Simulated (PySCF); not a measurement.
# GeO (SMILES [O]=[Ge]) at r2SCAN/cc-pVTZ

Aim: the vertical ionisation energy of GeO at r2SCAN/cc-pVTZ, from 2 runs. The job is set up through a Python script.

The results are computed with PySCF 2.14.0.

9 further runs of the same task are left out: 4 that didn't finish, 5 set aside as unsound or not needed.

**Experimental background.**

Germanium monoxide is a closed-shell diatomic with ten valence electrons, isovalent with CO and SiO, and it has a short, strong and polar multiple bond.

The equilibrium Ge–O distance in the X ¹Σ⁺ ground state, compiled from spectroscopy, is 1.625 Å [2]. Two other reference works give 1.651 Å [3] and 1.650 Å [4] for the gaseous molecule. These are old values, too long by about 0.03 Å, and the shorter distance is the one to set beside a computed equilibrium geometry.

The harmonic wavenumber ωₑ of the ground state is 986.49 cm⁻¹, also a compiled spectroscopic value [2]. The observed stretching fundamental of ⁷⁴Ge¹⁶O in an inert gas matrix is 973 cm⁻¹ [5]. The two are different quantities: anharmonicity lowers the fundamental by roughly 9 cm⁻¹, and the matrix can shift it further. A harmonic calculation therefore belongs beside ωₑ.

For the strength of the bond, reference works give 669 kJ/mol [6] and, in an older compilation, a dissociation energy of 6.89 eV [7]; on a common scale they differ by about 4 kJ/mol. Both are somewhat higher than the later accepted value of roughly 660 kJ/mol. The polarity of the bond appears in a total dipole moment of 3.282 D for the gaseous molecule [1].

The compiled standard entropy of the gas, 219.91 J/(mol K) [8], is an old value, lower than later tables by about 4 J/(mol K).

Sources

[1] a printed reference work, on electric dipole moments of small molecules
[2] a printed reference work, on spectroscopic constants of ground-state diatomic molecules
[3] a printed reference work, on bond energies and lengths of gaseous monoxides
[4] a printed reference work, on bond properties of heteronuclear diatomic molecules
[5] a printed reference work, on vibrational frequencies of diatomic molecules and radicals
[6] a printed reference work, on melting points, boiling points and bond dissociation energies
[7] a printed reference work, on electron affinities and diatomic molecule dissociation energies
[8] a printed reference work, on germanium electrode potentials and thermodynamic data

This is context; the session makes no direct comparison.

### Step 1. Starting point

GeO has 2 atoms, charge 0, and is taken as a singlet. SMILES: `[O]=[Ge]`. Geometry: a GFN2-xTB relaxation, a rough one for these elements and not checked as a minimum.

Bond lengths: O1–Ge2 1.576 Å.

### Step 2. A single-point energy at r2SCAN/cc-pVTZ

File run.py:

```python
from pyscf import gto, dft

system = gto.M(
    atom='''
O      0.000000     0.000000     0.000000
Ge     0.000000     0.000000     2.979134
''',
    max_memory=1860,
    verbose=3,
    basis='cc-pvtz',
    unit='bohr',
)

mf = dft.RKS(system)
mf.xc = 'r2scan'
mf.conv_tol = 1e-10
mf.grids.level = 5
mf.kernel()
if not mf.converged:
    mf = mf.newton().run(mf.mo_coeff, mf.mo_occ)

etot = mf.e_tot
print('Final energy', etot)
```

Launch:

```sh
$ OMP_NUM_THREADS=1 python run.py
```

Output:

```text
converged SCF energy = -2152.24855274941
Final energy -2152.2485527494136
```

Run time: 11 s. Hardware: 1 thread of Arm Neoverse V2, shared host; peak memory 0.37 GiB.

### Step 3. The doublet cation at the same level

File run.py:

```python
from pyscf import gto, dft

mol = gto.M(
    atom='''
O      0.000000     0.000000     0.000000
Ge     0.000000     0.000000     2.979134
''',
    verbose=4,
    charge=1,
    spin=1,
    basis='cc-pvtz',
    max_memory=1860,
    unit='bohr',
)

mf = dft.UKS(mol, xc='r2scan')
mf.grids.level = 5
mf.conv_tol = 1e-10
mf.kernel()
if not mf.converged:
    mf = mf.newton().run(mf.mo_coeff, mf.mo_occ)

e_tot = mf.e_tot
print(f'total energy: {e_tot:.8f} hartree')
```

Launch:

```sh
$ OMP_NUM_THREADS=1 python run.py
```

Output:

```text
PySCF version 2.14.0

[INPUT] num. atoms = 2
[INPUT] num. electrons = 39
[INPUT] charge = 1
[INPUT] spin (= nelec alpha-beta = 2S) = 1
[INPUT] symmetry False subgroup None
[INPUT] Mole.unit = bohr
[INPUT] Symbol           X                Y                Z      unit          X                Y                Z       unit  Magmom
[INPUT]  1 O      0.000000000000   0.000000000000   0.000000000000 AA    0.000000000000   0.000000000000   0.000000000000 Bohr   0.0
[INPUT]  2 Ge     0.000000000000   0.000000000000   1.576489821077 AA    0.000000000000   0.000000000000   2.979134000000 Bohr   0.0

nuclear repulsion = 85.9310121666229
number of shells = 19
number of NR pGTOs = 153
number of NR cGTOs = 73
basis = cc-pvtz
ecp = {}

[... 37 lines left out ...]
WARN: HOMO -0.314361934839278 >= LUMO -0.314361934839276
[... 54 lines left out ...]
converged SCF energy = -2151.84267711304  <S^2> = 0.76154473  2S+1 = 2.0115116
total energy: -2151.84267711 hartree
```

Wall time 21 s (1 thread of Arm Neoverse V2, shared host); peak memory 0.38 GiB.

### Step 4. Results

Level: r2SCAN/cc-pVTZ.

| quantity | value |
| --- | --- |
| singlet GeO: total energy | -2152.24855 Eh |
| singlet GeO: dipole moment | 2.82 D |
| singlet GeO: HOMO energy | -7.46 eV |
| singlet GeO: LUMO energy | -2.55 eV |
| singlet GeO: HOMO–LUMO gap | 4.91 eV |
| doublet cation: total energy | -2151.84268 Eh |
| doublet cation: HOMO energy (highest over α and β) | -16.26 eV |
| doublet cation: LUMO energy (lowest over α and β) | -14.52 eV |
| doublet cation: ⟨S²⟩ | 0.762 |
| vertical ionisation energy (to the doublet cation) | 11.044 eV |

What this shows: The vertical ionisation energy comes to 11.04 eV (1066 kJ/mol). The negative HOMO energy of the first species, 7.46 eV, lies 3.58 eV below that difference.
